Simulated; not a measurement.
# One shape, several levels: GeF2 (SMILES [F][Ge][F])

Aim: a comparison of 6 runs (HF/3-21G, BLYP/def2-TZVPP, HSE06/def2-TZVPP, r2SCAN0/def2-TZVPP, revPBE/def2-TZVPP, wB97M-V/def2-TZVPP) of GeF2. 

The calculation is run with an electronic-structure code.

32 further runs of the same task are left out: 32 set aside as unsound or not needed.

**What is known from experiment.**

Gas-phase and matrix data for the germanium difluoride molecule, GeF₂

All values here are compiled in reference works and describe the single GeF₂ molecule, not the solid difluoride. The structure is the best established part. Microwave spectroscopy of the gas gives an equilibrium Ge–F bond length of 1.7321 Å [3] and an equilibrium F–Ge–F angle of 97.17° [3] or 97.15° [4]. Being equilibrium parameters, they can be set directly beside a computed energy minimum. The electric dipole moment of the gas-phase molecule is 2.61 D [2].

The electronic origin T₀₀ of the lowest-lying ³B₁ state, measured from the ¹A₁ ground state by electronic spectroscopy of the gas, is 30582.7 cm⁻¹ [5]. It connects the vibrational ground levels of the two states and is neither a vertical excitation energy nor a difference between potential minima.

For the molecule held in a matrix, two sets of stretching wavenumbers are compiled. One places the symmetric stretch ν₁ at 692 cm⁻¹ and the antisymmetric stretch ν₃ at 663 cm⁻¹ [6]; the other has 685 and 655 cm⁻¹ [7]. The sets differ by 7 to 8 cm⁻¹, but in both the symmetric stretch is the higher of the two. The bend ν₂ is given as 263 cm⁻¹ [7], a value that may come from gas-phase work rather than from a matrix. Anharmonicity lowers the observed stretching fundamentals by roughly 1% relative to computed harmonic wavenumbers.

The enthalpy of formation of the gas from the elements at 298 K is −574 ± 20 kJ/mol [1]. An uncertainty of that size, about 0.2 eV per molecule, allows only a coarse check on computed energies.

Sources

[1] a printed reference work, on enthalpies of formation of free radicals
[2] a printed reference work, on electric dipole moments of small molecules
[3] a printed reference work, on gas-phase molecular structures, bond lengths and angles
[4] a printed reference work, on gas-phase structures of small inorganic molecules
[5] a printed reference work, on spectroscopy of triatomic heavy carbene analogs
[6] a printed reference work, on vibrational frequencies of triatomic metal halide molecules
[7] a printed reference work, on vibrational frequencies of triatomic metal halides

The runs below aren't set against these values.

### Step 1. The structure to begin with

GeF2: 3 atoms, total charge 0, spin state singlet. As SMILES, `[F][Ge][F]`. One bond was lengthened or shortened from a relaxed shape.

Bond lengths: F1–Ge2 2.007 Å, Ge2–F3 1.745 Å. Angles: F1–Ge2–F3 97.2°.

### Step 2. The energy at HF/3-21G (run 1)

job.yaml

```yaml
crystal:
  periodic: [false, false, false]
  atoms:
    - symbol: F
      position_ang: [-0.872912, -1.222792, -0.620157]
    - symbol: Ge
      position_ang: [0.637500, -0.295200, 0.320200]
    - symbol: F
      position_ang: [0.027600, 1.332100, 0.164100]
basis:
  gaussian: {orbitals: 3-21G-spherical.json}
hamiltonian: {xc: hf}
output: {orbitals: {seedname: orbitals}}
accuracy: high
```

The basis set 3-21G is read from a file made from the Basis Set Exchange's data (not shown).

The run is started by

```console
$ dft run job.yaml --threads 1 --pin off --max-ram 3480MiB --events-out events.jsonl --progress --plain --runs-dir runs
```

What it wrote:

```text
Warning: RAYON_NUM_THREADS=1 ignored (pool sized by the plan → 1); use --threads N
Functional definition: HF
  name "HF"
  exchange = exact_x
  correlation = 0
618 factors; integrals over basis functions are off by at most 8.1e-9 eV
mean field evaluation 1: about -61581.4751 eV, gradient 4.1e1 eV
mean field evaluation 2: about -61581.5938 eV, gradient 4.1e1 eV
mean field evaluation 4: about -61584.7343 eV, gradient 2.3e0 eV
mean field evaluation 8: about -61584.7811 eV, gradient 3.6e-1 eV
mean field evaluation 16: about -61584.7824 eV, gradient 3.0e-7 eV
mean field -61584.78238986 eV, -2263.1990091625 hartree, gradient 1.1e-8 eV, S^2 0.000000; 0 other end points of the search recorded, 0 dependent functions left out
reference -61584.78238986 eV, -2263.1990091625 hartree; 25, 25 occupied and 15, 15 virtual orbitals, 618 factors
Total energy: -61584.78238986 eV, -2263.1990091625 hartree
```

Wall time 0.26 s (1 thread of Intel Xeon 6975P-C (Granite Rapids), shared host).

### Step 3. The energy at BLYP/def2-TZVPP (run 2)

in.yaml

```yaml
crystal:
  periodic: [false, false, false]
  atoms:
    - {symbol: F, position_ang: [-0.872912, -1.222792, -0.620157]}
    - {symbol: Ge, position_ang: [0.637500, -0.295200, 0.320200]}
    - {symbol: F, position_ang: [0.027600, 1.332100, 0.164100]}
basis:
  gaussian:
    orbitals: def2-TZVPP
hamiltonian:
  xc: {name: BLYP}
accuracy: high
output:
  orbitals: {seedname: orbitals}
```

The run is started by

```console
$ dft run in.yaml --threads 1 --pin off --max-ram 3480MiB --events-out events.jsonl --progress --plain --runs-dir runs
```

What it wrote:

```text
Warning: RAYON_NUM_THREADS=1 ignored (pool sized by the plan → 1); use --threads N
Functional definition: BLYP
  name "BLYP"
  parameter beta = 0.0042
  parameter a = 0.04918
  parameter b = 0.132
  parameter c = 0.2533
  parameter d = 0.349
  exchange = b88_x(beta = beta)
  correlation = lyp_c(a = a, b = b, c = c, d = d)
1615 factors; integrals over basis functions are off by at most 5.7e-9 eV
mean field evaluation 1: about -61951.5428 eV, gradient 6.6e1 eV
mean field evaluation 2: about -61791.0858 eV, gradient 2.6e2 eV
mean field evaluation 4: about -61957.1715 eV, gradient 2.2e1 eV
mean field evaluation 8: about -61957.8620 eV, gradient 6.6e-1 eV
mean field evaluation 16: about -61957.8617 eV, gradient 9.3e-5 eV
mean field -61957.86165705 eV, -2276.9094193495 hartree, gradient 4.8e-8 eV, S^2 0.000000; 0 other end points of the search recorded, 0 dependent functions left out
reference -61957.86169449 eV, -2276.9094207254 hartree; 25, 25 occupied and 85, 85 virtual orbitals, 1615 factors
Total energy: -61957.86169449 eV, -2276.9094207254 hartree
```

Run time: 3.3 s. Hardware: 1 thread of Intel Xeon 6975P-C (Granite Rapids), shared host; peak memory 0.23 GiB.

### Step 4. The energy at HSE06/def2-TZVPP (run 3)

molecule.yaml

```yaml
crystal:
  periodic: [false, false, false]
  atoms:
    - {symbol: F, position_ang: [-0.872912, -1.222792, -0.620157]}
    - {symbol: Ge, position_ang: [0.637500, -0.295200, 0.320200]}
    - {symbol: F, position_ang: [0.027600, 1.332100, 0.164100]}
basis:
  gaussian:
    orbitals: def2-TZVPP
hamiltonian:
  xc: hse06
output: {orbitals: {seedname: orbitals}}
accuracy: high
```

The run is started by

```console
$ dft run molecule.yaml --threads 1 --pin off --max-ram 3480MiB --events-out events.jsonl --progress --plain --runs-dir runs
```

What it wrote:

```text
Warning: RAYON_NUM_THREADS=1 ignored (pool sized by the plan → 1); use --threads N
Functional definition: HSE06
  name "HSE06"
  parameter a = 0.25
  parameter omega = 0.11/bohr
  exchange = pbe_x - a*pbe_x_sr(omega) + a*exact_x_sr(omega)
  correlation = pbe_c
1615 factors; integrals over basis functions are off by at most 5.7e-9 eV
73 factors; integrals over basis functions are off by at most 1.4e-9 eV
mean field evaluation 1: about -61938.4608 eV, gradient 5.6e1 eV
mean field evaluation 2: about -61875.4536 eV, gradient 1.9e2 eV
mean field evaluation 4: about -61943.1615 eV, gradient 1.3e1 eV
mean field evaluation 8: about -61943.4467 eV, gradient 6.0e-1 eV
mean field evaluation 16: about -61943.4472 eV, gradient 1.8e-5 eV
mean field -61943.44724558 eV, -2276.3796994986 hartree, gradient 5.0e-8 eV, S^2 0.000000; 0 other end points of the search recorded, 0 dependent functions left out
reference -61943.44724773 eV, -2276.3796995775 hartree; 25, 25 occupied and 85, 85 virtual orbitals, 1615 factors
Total energy: -61943.44724773 eV, -2276.3796995775 hartree
```

Wall time 5.1 s (1 thread of Intel Xeon 6975P-C (Granite Rapids), shared host); peak memory 0.31 GiB.

Runs 4 to 5 aren't shown in full; the table further down has their settings and results.

### Step 5. The energy at wB97M-V/def2-TZVPP (run 6)

job.yaml

```yaml
crystal:
  periodic: [false, false, false]
  atoms:
    - {symbol: F, position_ang: [-0.872912, -1.222792, -0.620157]}
    - {symbol: Ge, position_ang: [0.637500, -0.295200, 0.320200]}
    - {symbol: F, position_ang: [0.027600, 1.332100, 0.164100]}
basis:
  gaussian:
    orbitals: def2-TZVPP
accuracy: high
output: {orbitals: {seedname: orbitals}}
hamiltonian:
  xc: {name: wB97M-V}
```

The run is started by

```console
$ dft run job.yaml --threads 1 --pin off --max-ram 3480MiB --events-out events.jsonl --progress --plain --runs-dir runs
```

What it wrote, shortened:

```text
Warning: RAYON_NUM_THREADS=1 ignored (pool sized by the plan → 1); use --threads N
Functional definition: wB97M-V
  name "wB97M-V"
[...]
  gx(w, u) = 1 - cx + cx01*u + cx10*w
  gss(w, u) = css00 + css04*u^4 + css10*w + css20*w^2 + css43*w^4*u^3
  gos(w, u) = cos00 + cos10*w + (cos20 + cos21*u)*w^2 + (cos60 + cos61*u)*w^6
[...]
      + integral(e_c_pw_mod_opposite_spin*gos(b97_w_opposite, b97_u_opposite)) + vv10(b, c)
1615 factors; integrals over basis functions are off by at most 5.7e-9 eV
257 factors; integrals over basis functions are off by at most 1.5e-9 eV
[...]
mean field -61951.78781116 eV, -2276.6862096302 hartree, gradient 2.9e-8 eV, S^2 0.000000; 0 other end points of the search recorded, 0 dependent functions left out
reference -61951.78781397 eV, -2276.6862097334 hartree; 25, 25 occupied and 85, 85 virtual orbitals, 1615 factors
Total energy: -61951.78781397 eV, -2276.6862097334 hartree
```

Wall time 22 s (1 thread of Intel Xeon 6975P-C (Granite Rapids), shared host); peak memory 0.48 GiB.

### Step 6. The series

```
run               level   energy (Eh)  HOMO energy (eV)  LUMO energy (eV)  HOMO–LUMO gap (eV)  wall time
  1            HF/3-21G  -2263.199009            -11.38              0.23               11.60     0.26 s
  2     BLYP/def2-TZVPP  -2276.909421             -7.77             -3.80                3.97      3.3 s
  3    HSE06/def2-TZVPP  -2276.379700             -8.86             -3.49                5.37      5.1 s
  4  r2SCAN0/def2-TZVPP  -2276.694353             -9.53             -3.11                6.42      7.8 s
  5   revPBE/def2-TZVPP  -2276.622778             -7.75             -3.75                4.00      3.6 s
  6  wB97M-V/def2-TZVPP  -2276.686210            -11.51             -1.09               10.42       22 s
```

### Step 7. What came out

| quantity | value |
| --- | --- |
| run 6: total energy | -2276.68621 Eh |
| run 6: HOMO energy | -11.51 eV |
| run 6: LUMO energy | -1.09 eV |
| run 6: HOMO–LUMO gap | 10.42 eV |

What this shows: The HOMO–LUMO gap runs from 3.97 eV (BLYP/def2-TZVPP) to 11.60 eV (HF/3-21G). The two ends differ in method and basis. Totals of different functionals can't be ranked against each other. All runs together took 42 s, the longest 22 s.
